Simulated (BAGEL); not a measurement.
# FCI/STO-3G (density fitting with qzvpp-jkfit) run of GeH4 (germane)

What is the vertical singlet–triplet gap of GeH4 (germane) at FCI/STO-3G (density fitting with qzvpp-jkfit)? 

Program for the calculation: BAGEL 1.2.2.

3 further runs of the same task are left out: 1 that didn't finish, 2 set aside as unsound or not needed. Runs told in other sessions of the task aren't counted.

**What is known from experiment.**

All the values below are taken from reference works and serve as general checks on a calculation rather than fine tests.

The Ge-H bond length of the tetrahedral molecule is given as 1.5251 Å, from infrared and Raman spectroscopy [2], and as 1.527 Å [1]. The two differ by about 0.002 Å, so either can serve as the reference for a computed geometry.

The fundamentals from vibrational spectroscopy are ν1 (a1) at 2106 cm⁻¹, ν2 (e) at 930.9 cm⁻¹, ν3 (t2) at 2113.6 cm⁻¹ and ν4 (t2) at 819.3 cm⁻¹ [3]. The antisymmetric stretch is also listed at 2114 cm⁻¹ [1]. In these older values the two stretches lie about 8 cm⁻¹ apart; later high-resolution work puts them closer still, within roughly 1 cm⁻¹, so their order is a poor test of a harmonic calculation. Against a static calculation, zero-point motion lengthens the bond by roughly 0.01 Å, and anharmonicity lowers the stretching fundamentals by roughly 80 cm⁻¹ from their harmonic values.

Soft X-ray absorption shows Ge 3p excitation lines at 124.7 and 129.7 eV [4]. These compare with energies of core-excited states, not with ground-state orbital energies.

The ⁷³Ge NMR shift is −283.7 ppm relative to Me4Ge [5], probably measured in the liquid or in solution rather than in the gas, so it is only a rough guide for the free molecule; a computed counterpart needs the shielding of both molecules at the same level of theory.

Two energies call for caution. The proton affinity, for formation of GeH5⁺, is 166.2 kcal/mol from work of 1980 [6]; it is tied to the scale of its time, and the later scale is higher. The first ionisation potential is listed as 11.33 eV [6], an old onset value well above the adiabatic threshold of about 10.5 eV from later photoionisation work, and it is not a sound reference for an adiabatic calculation.

Sources

[1] a printed reference work, on XH stretching frequencies of simple hydrides
[2] a printed reference work, on gas-phase molecular structures, bond lengths and angles
[3] a printed reference work, on vibrational frequencies of small polyatomic molecules
[4] a printed reference work, on synchrotron absorption and photoionization spectroscopy of molecules
[5] a printed reference work, on NMR chemical shifts of germanium, tin and lead
[6] a printed reference work, on gas-phase ion energetics and ionization potentials

The runs below aren't set against these values.

**1. Starting point**

GeH4: 5 atoms, total charge 0, spin state singlet. As SMILES, `[GeH4]`. Geometry: relaxed at PBE0-D4/def2-TZVP.

Bond lengths: Ge1–H2 1.534 Å, Ge1–H3 1.534 Å, Ge1–H4 1.534 Å, Ge1–H5 1.534 Å. Angles: H2–Ge1–H3 109.5°, H2–Ge1–H4 109.5°, H2–Ge1–H5 109.5°, H3–Ge1–H4 109.5°, H3–Ge1–H5 109.5°, H4–Ge1–H5 109.5°.

**2. A single-point energy at FCI/STO-3G (density fitting with qzvpp-jkfit)**

Input file calc.json:

```json
{ "bagel": [

{
  "title": "molecule",
  "basis": "sto-3g",
  "df_basis": "qzvpp-jkfit",
  "angstrom": "true",
  "geometry": [
    { "atom": "Ge", "xyz": [    0.000100,    0.000100,    0.000000 ] },
    { "atom": "H", "xyz": [    1.148100,   -0.756300,    0.680600 ] },
    { "atom": "H", "xyz": [   -1.238800,   -0.030000,    0.904200 ] },
    { "atom": "H", "xyz": [   -0.329200,   -0.669100,   -1.340600 ] },
    { "atom": "H", "xyz": [    0.419800,    1.455400,   -0.244100 ] }
  ]
},
{ "title": "hf" },
{ "title": "fci", "nstate": 1, "ncore": 9 }

]}
```

The run is started by

```console
BAGEL_NUM_THREADS=1 BAGEL calc.json > calc.out
```

The log of the run:

```text
* using 1 threads per process

  ===============================================================
  ===============================================================

  *** Geometry ***

  { "atom" : "Ge", "xyz" : [      0.000189,      0.000189,      0.000000 ] },
  { "atom" : "H", "xyz" : [      2.169595,     -1.429200,      1.286148 ] },
  { "atom" : "H", "xyz" : [     -2.340993,     -0.056692,      1.708690 ] },
  { "atom" : "H", "xyz" : [     -0.622098,     -1.264416,     -2.533367 ] },
  { "atom" : "H", "xyz" : [      0.793307,      2.750307,     -0.461282 ] },

  Number of auxiliary basis functions:      338

  Since a DF basis is specified, we compute 2- and 3-index integrals:
    o Being stored without compression. Storage requirement is 0.001 GB

  Number of basis functions:       22
  Number of electrons      :       36

    * METHOD: MOLECULE                             0.06

  *** RHF ***

  === Nuclear Repulsion ===
    45.4204241998

      * DIIS with orbital gradients will be used.

  === RHF iteration (sto-3g) ===
      0      -2054.06802444          0.00434637           0.01
      1      -2054.07383309          0.00125389           0.01
      2      -2054.07438271          0.00011598           0.01
      3      -2054.07438701          0.00001421           0.01
      4      -2054.07438708          0.00000104           0.01
      5      -2054.07438708          0.00000002           0.01
      6      -2054.07438708          0.00000000           0.01
    * SCF iteration converged.

    * Permanent dipole moment:
           (   -0.000228,    -0.000212,     0.000067) a.u.

    * METHOD: HF                                   0.11

  ---------------------------
        FCI calculation
  ---------------------------

  Performs exactly the same way as Knowles & Handy 1984 CPL

  o alpha-beta strings
      length:          1430
  o size of the space
      determinant space:  511225
      spin-adapted space: 143143

  o single displacement lists (alpha)
      length:         32175
  o single displacement lists (beta)
      length:         32175

     guess   0:   closed 111111111....        open .............

  === FCI iteration ===

      0  0     -2054.07438708     4.14e-04      0.88
      1  0     -2054.13802249     1.25e-04      0.81
      2  0     -2054.14159565     3.25e-05      0.83
      3  0     -2054.14179623     8.04e-06      0.82
      4  0     -2054.14180896     2.16e-06      0.95
      5  0     -2054.14180999     6.31e-07      0.93
      6  0     -2054.14181007     1.65e-07      0.84
      7  0     -2054.14181007     4.47e-08      0.82
      8  0     -2054.14181007     1.10e-08      0.88
      9  0     -2054.14181007     2.50e-09      0.95
     10  0     -2054.14181007     7.05e-10      0.83
     11  0     -2054.14181007     1.87e-10      0.82
     12  0 *   -2054.14181007     4.53e-11      0.75

     * ci vector, state   0, <S^2> = -0.0000
       222222222....     0.9735661745
       22222222..2..    -0.0691482538
       222222.22...2    -0.0629513378
       2222222.2..2.    -0.0527486231

    * METHOD: FCI                                 11.37

  ===============================================================
```

Run time: 12 s. Hardware: 1 thread of Arm Neoverse V2, shared host; peak memory 0.86 GiB.

**3. The triplet at the same level**

Input file input.json:

```json
{ "bagel": [

{
  "title": "molecule",
  "basis": "sto-3g",
  "df_basis": "qzvpp-jkfit",
  "angstrom": "true",
  "geometry": [
    { "atom": "Ge", "xyz": [    0.000100,    0.000100,    0.000000 ] },
    { "atom": "H", "xyz": [    1.148100,   -0.756300,    0.680600 ] },
    { "atom": "H", "xyz": [   -1.238800,   -0.030000,    0.904200 ] },
    { "atom": "H", "xyz": [   -0.329200,   -0.669100,   -1.340600 ] },
    { "atom": "H", "xyz": [    0.419800,    1.455400,   -0.244100 ] }
  ]
},
{
  "title": "hf"
},
{
  "title": "fci",
  "nstate": 1,
  "ncore": 9,
  "nspin": 2
}

]}
```

The run is started by

```console
BAGEL_NUM_THREADS=1 BAGEL input.json > input.out
```

The log of the run:

```text
* using 1 threads per process

  ===============================================================
  ===============================================================

  *** Geometry ***

  { "atom" : "Ge", "xyz" : [      0.000189,      0.000189,      0.000000 ] },
  { "atom" : "H", "xyz" : [      2.169595,     -1.429200,      1.286148 ] },
  { "atom" : "H", "xyz" : [     -2.340993,     -0.056692,      1.708690 ] },
  { "atom" : "H", "xyz" : [     -0.622098,     -1.264416,     -2.533367 ] },
  { "atom" : "H", "xyz" : [      0.793307,      2.750307,     -0.461282 ] },

  Number of auxiliary basis functions:      338

  Since a DF basis is specified, we compute 2- and 3-index integrals:
    o Being stored without compression. Storage requirement is 0.001 GB

  Number of basis functions:       22
  Number of electrons      :       36

    * METHOD: MOLECULE                             0.06

[... 15 lines left out ...]
    * SCF iteration converged.
[... 1 line left out ...]
    * Permanent dipole moment:
[... 53 lines left out ...]
     * ci vector, state   0, <S^2> = 2.0000
       22222222a.a..     0.5329996461
       2222222a2..a.    -0.5328302219
       222222a22...a    -0.5327884404
       a22222222a...     0.3036730524

    * METHOD: FCI                                 20.91

  ===============================================================
```

It took 21 s on 1 thread of Arm Neoverse V2, shared host; peak memory 0.68 GiB.

**4. What came out**

At FCI/STO-3G (density fitting with qzvpp-jkfit), 9 core orbitals frozen:

| quantity | value |
| --- | --- |
| singlet: total energy | -2054.14181 Eh |
| triplet: total energy | -2053.70138 Eh |
| vertical energy of the triplet above the singlet | 11.985 eV |

In words: At this shape the triplet lies 11.98 eV (276 kcal/mol) above the singlet. In a minimal basis such a difference can be off by several eV, whatever the method.
